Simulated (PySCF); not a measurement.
**C2H6S (dimethyl sulfide) at B2PLYP/cc-pVDZ**

Aim: the vertical singlet–triplet gap of C2H6S (dimethyl sulfide) at B2PLYP/cc-pVDZ, from 2 runs. Input form: a Python script.

The calculation is run with PySCF 2.14.0.

4 further runs of the same task are left out: 4 set aside as unsound or not needed.

**Experimental background.**

Ionisation of the gas-phase molecule gives a first ionisation potential of 8.685 ± 0.005 eV in one reference work [1] and 8.70 eV in another [2]. For electron attachment, a compiled electron affinity of −3.30 eV [2] places the anion above the neutral molecule.

Dipole measurements are represented by two compiled moments, 1.554 D [3] and 1.50 D [4]. The lower one is an older value, and later measurements support the higher.

Structural work gives a C–S–C angle of 99.0° [6], as quoted in a reference work on molecular geometry.

Proton NMR places the methyl resonance at 2.1 ppm [7], also a compiled value. Tabled shifts of this kind are normally measured in solution, so it should be compared with a calculation for the isolated molecule only with care.

Thermochemistry gives a standard enthalpy of formation of −37.24 kJ/mol for the gas [5]. To compare it with a static calculation by way of the atomisation energy, the molecule's zero-point energy has to be included; this lowers the atomisation energy by roughly 2 eV.

Gas-phase protonation at sulfur gives a proton affinity of 839.7 kJ/mol, compiled from work of 1980 [8]. This rests on an old scale, and the modern evaluated value is about 9 kJ/mol lower. Zero-point motion of the added proton also puts the proton affinity below the static protonation energy, by roughly 25 kJ/mol.

All these values are taken from reference works.

Sources

[1] a printed reference work, on ionization potentials of molecular species
[2] a printed reference work, on absolute electronegativity and hardness of atoms and ligands
[3] a printed reference work, on physical properties of adsorbate gases and vapors
[4] a printed reference work, on electric dipole moments of carbon-containing molecules
[5] a printed reference work, on thermodynamic data of sulfur compounds
[6] a printed reference work, on molecular geometry and bond angles from electron pair domains
[7] a printed reference work, on proton NMR shifts, units and azeotrope tables
[8] a printed reference work, on basicity and complexation of saturated heterocycles

This is context; the session makes no direct comparison.

**1. The molecule**

C2H6S: 9 atoms, total charge 0, spin state singlet. As SMILES, `CSC`. Geometry: relaxed at PBE0-D4/def2-TZVP.

Bond lengths: C1–S2 1.795 Å, S2–C3 1.795 Å, C1–H4 1.092 Å, C1–H5 1.090 Å, C1–H6 1.092 Å, C3–H7 1.092 Å, C3–H8 1.090 Å, C3–H9 1.092 Å. Some angles: C1–S2–C3 99.4°, S2–C1–H4 111.2°, S2–C1–H5 107.2°, S2–C1–H6 111.2°, S2–C3–H7 111.2°, S2–C3–H8 107.2°, S2–C3–H9 111.2°, H4–C1–H5 108.7°, H4–C1–H6 109.7°, H5–C1–H6 108.7°.

**2. A single-point energy at B2PLYP/cc-pVDZ**

The input, input.xyz:

```xyz
9

C     -0.474900     1.046900    -0.732500
S      0.826500    -0.185400    -0.836000
C      0.522600    -1.063400     0.700100
H     -1.461300     0.579200    -0.706700
H     -0.404700     1.666000    -1.627400
H     -0.347400     1.684100     0.145100
H     -0.474300    -1.508800     0.710500
H      1.262800    -1.861300     0.767400
H      0.639300    -0.403800     1.562500
```

The input, input.py:

```python
# CSC
from pyscf import gto, dft, mp

mol = gto.Mole()
mol.atom = 'input.xyz'
mol.basis = 'cc-pvdz'
mol.charge = 0
mol.spin = 0
mol.max_memory = 1860
mol.verbose = 3
mol.build()

myscf = dft.RKS(mol)
myscf.xc = '0.53*HF + 0.47*B88, 0.73*LYP'
myscf.grids.level = 5
myscf.conv_tol = 1e-10
myscf.kernel()
if not myscf.converged:
    myscf = myscf.newton().run(myscf.mo_coeff, myscf.mo_occ)

pt = mp.MP2(myscf, frozen=7).run()
etot = myscf.e_tot + 0.27 * pt.e_corr
print('PT2 part  %.8f' % (0.27 * pt.e_corr))
print('Final energy', etot)
```

Run with:

```
$ OMP_NUM_THREADS=1 python input.py
```

Standard output:

```text
converged SCF energy = -477.626271140797
E(RMP2) = -478.151784166439  E_corr = -0.52551302564184
E(SCS-RMP2) = -478.152379080029  E_corr = -0.526107939232169
PT2 part  -0.14188852
Final energy -477.76815965772045
```

It took 14 s on 1 thread of Arm Neoverse V1, shared host; peak memory 0.38 GiB.

**3. The triplet**

The input, job.py:

```python
from pyscf import gto, dft, mp

molecule = gto.Mole()
molecule.atom = [
    ('C', (-0.474900, 1.046900, -0.732500)),
    ('S', (0.826500, -0.185400, -0.836000)),
    ('C', (0.522600, -1.063400, 0.700100)),
    ('H', (-1.461300, 0.579200, -0.706700)),
    ('H', (-0.404700, 1.666000, -1.627400)),
    ('H', (-0.347400, 1.684100, 0.145100)),
    ('H', (-0.474300, -1.508800, 0.710500)),
    ('H', (1.262800, -1.861300, 0.767400)),
    ('H', (0.639300, -0.403800, 1.562500)),
]
molecule.charge = 0
molecule.verbose = 3
molecule.spin = 2
molecule.max_memory = 1860
molecule.basis = 'cc-pvdz'
molecule.build()

mf = dft.UKS(molecule)
mf.xc = '0.53*HF + 0.47*B88, 0.73*LYP'
mf.grids.level = 5
mf.conv_tol = 1e-10
mf.kernel()
if not mf.converged:
    mf = mf.newton().run(mf.mo_coeff, mf.mo_occ)

pt = mp.MP2(mf, frozen=7).run()
energy = mf.e_tot + 0.27 * pt.e_corr
print('PT2 part  %.8f' % (0.27 * pt.e_corr))
print('E(%s) = %.9f' % ('B2PLYP', energy))
```

Run with:

```
$ OMP_NUM_THREADS=1 python job.py
```

Standard output:

```text
WARN: HOMO 0.0220889919225762 >= LUMO -0.257439867791657

WARN: HOMO -0.0499915756439862 >= LUMO -0.103522332905359

WARN: HOMO -0.0621460017819926 >= LUMO -0.0970705937577958

WARN: HOMO -0.060895687554269 >= LUMO -0.0898465555276649

WARN: HOMO -0.0618149616055161 >= LUMO -0.0886932375095459

WARN: HOMO -0.0622669703936451 >= LUMO -0.0881381643396262

WARN: HOMO -0.0623463565534825 >= LUMO -0.0879531410523651

WARN: HOMO -0.0623942665585719 >= LUMO -0.0879392456946011

WARN: HOMO -0.0623770935466603 >= LUMO -0.0879098726607821

WARN: HOMO -0.0623884619130761 >= LUMO -0.0879273732777199

WARN: HOMO -0.0623870178918891 >= LUMO -0.0879253447462491

WARN: HOMO -0.0623871586758638 >= LUMO -0.0879261448625162

WARN: HOMO -0.0623869990122379 >= LUMO -0.0879261888493685

converged SCF energy = -477.424047813103  <S^2> = 2.007842  2S+1 = 3.0052235
E(UMP2) = -477.943075799505  E_corr = -0.519027986401306
E(SCS-UMP2) = -477.939990328052  E_corr = -0.515942514948567
PT2 part  -0.14013756
E(B2PLYP) = -477.564185369
```

Run time: 30 s. Hardware: 1 thread of Arm Neoverse V1, shared host; peak memory 0.4 GiB.

**4. What came out**

Level: B2PLYP/cc-pVDZ, 7 core orbitals frozen.

```
                                                         quantity          value
                                            singlet: total energy  -477.76816 Eh
                                singlet: dipole moment (SCF part)         1.53 D
                       singlet: HOMO energy (SCF part's orbitals)       -7.18 eV
                       singlet: LUMO energy (SCF part's orbitals)        2.87 eV
                     singlet: HOMO–LUMO gap (SCF part's orbitals)       10.05 eV
                                            triplet: total energy  -477.56419 Eh
                                triplet: dipole moment (SCF part)         1.03 D
triplet: HOMO energy (SCF part's orbitals) (highest over α and β)       -1.70 eV
                                                    triplet: ⟨S²⟩          2.008
                 vertical energy of the triplet above the singlet       5.550 eV
```

**Reading.** At this shape the triplet lies 5.55 eV (128 kcal/mol) above the singlet. Mulliken charges (triplet) run from -0.13 on C1 to +0.05 on S2; they depend strongly on the basis.
